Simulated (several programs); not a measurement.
## Many methods on one cell: BeS (zincblende)

Measured values to be reproduced:
- volume: 14.39 Å³ an atom (from the lattice constants; cubic lattice parameter; 300 K; a printed reference work on general properties of tetrahedral semiconductors)

BeS in the zincblende structure, relaxed with r2SCAN in the unnamed code, was computed with several methods. It is cubic, F-43m (No. 216); a = 4.869 Å in the conventional setting, 14.43 Å³ an atom. Around Be lie 4 S at 2.11 Å; around S lie 4 Be at 2.11 Å. Calculated for a static, non-magnetic cell.

Space group F-43m (No. 216). a = 4.869 Å, b = 4.869 Å, c = 4.869 Å, α = 90.00°, β = 90.00°, γ = 90.00°

| atom | site | symmetry | x | y | z |
| --- | --- | --- | --- | --- | --- |
| Be | 4a | -43m | 0.0000 | 0.0000 | 0.0000 |
| S | 4d | -43m | 0.2500 | 0.2500 | 0.7500 |

Gaps and times are for a single point on this cell; volume and bulk modulus come from each method's own relaxation or energy curve at fixed shape. Times are rough, from shared hosts (Arm Neoverse V1; NVIDIA H100 80GB HBM3), and each method has its own mesh and cell size. PM6 (MOPAC), PM7 (MOPAC), GFN1-xTB (tblite), GFN2-xTB (tblite) treat a cluster of cells at its zone centre, which samples few k points: where these miss a band edge, the gap comes out too large for that reason alone. Gaps from k meshes are read at a limited set of points (mesh, symmetry points, PBE's band edges), so each method's own least gap may be somewhat smaller. xTB and the PM methods were fitted mostly to molecules, and can miss a solid's gap by electronvolts. Minimal bases can be far off for gaps. PBE/DZVP lies far from plane-wave PBE here, an effect of basis or sampling. Times of the plane-wave ladder aren't listed, since it ran on unlike processors and cards. GLLB-SC's gap includes the derivative discontinuity. G0W0 is at finite bands, cutoff and mesh. d marks a direct gap, i an indirect one (no mark: not told apart), a dash a value that wasn't computed or didn't pass its checks.

```tsv
method	kind	gap (eV)	own volume (Å³/atom)	bulk modulus (GPa)	atoms computed	processor time
light PBE (260 eV and a coarse mesh)	light plane-wave	3.14 i	14.56	88	2	0.47 s
PBE	semilocal	3.14 i	14.49	93	2	–
PBE/single zeta (GPAW)	small basis	4.49 d	–	–	2	–
GFN1-xTB (tblite)	tight binding	2.27	14.44	106	cluster	–
r2SCAN	semilocal	3.59 i	14.43	97	2	–
PBE/SZV (CP2K)	small basis	4.05 d	–	–	2	–
GLLB-SC (GPAW)	model potential	5.00	–	–	2	–
GFN2-xTB (tblite)	tight binding	5.37	15.48	76	cluster	–
PBE/DZVP (CP2K)	small basis	4.40 i	–	–	2	–
PM6 (MOPAC)	semi-empirical	8.72	–	–	cluster	–
PM7 (MOPAC)	semi-empirical	7.72	–	–	cluster	–
G0W0@PBE (260 eV screening cutoff)	many-body	4.55	–	–	2	–
G0W0@r2SCAN (180 eV screening cutoff)	many-body	4.73	–	–	2	–
```

Against r2SCAN (3.59 eV) and with closed or daggered gaps left aside, the nearest gap at the points sampled is that of light PBE (260 eV and a coarse mesh) (-0.45 eV) and the farthest that of PM6 (MOPAC) (+5.13 eV). r2SCAN is only a yardstick of convenience: semilocal gaps usually lie below measured ones, which GLLB-SC and hybrids aim to mend.

Volumes against r2SCAN's: light PBE (260 eV and a coarse mesh) +0.9 %, PBE +0.5 %, GFN1-xTB (tblite) +0.1 %, GFN2-xTB (tblite) +7.3 %.

Comparison with experiment:
- Volume, measured 14.39 Å³ an atom: light PBE (260 eV and a coarse mesh) +1.2 %, PBE +0.7 %, GFN1-xTB (tblite) +0.3 %, r2SCAN +0.2 %, GFN2-xTB (tblite) +7.6 %.
The calculations are for a static lattice; samples hold vibrations, temperature and, in optical gaps, excitons. A measured value is shown where most reports agree with it, and only for the quantities listed.
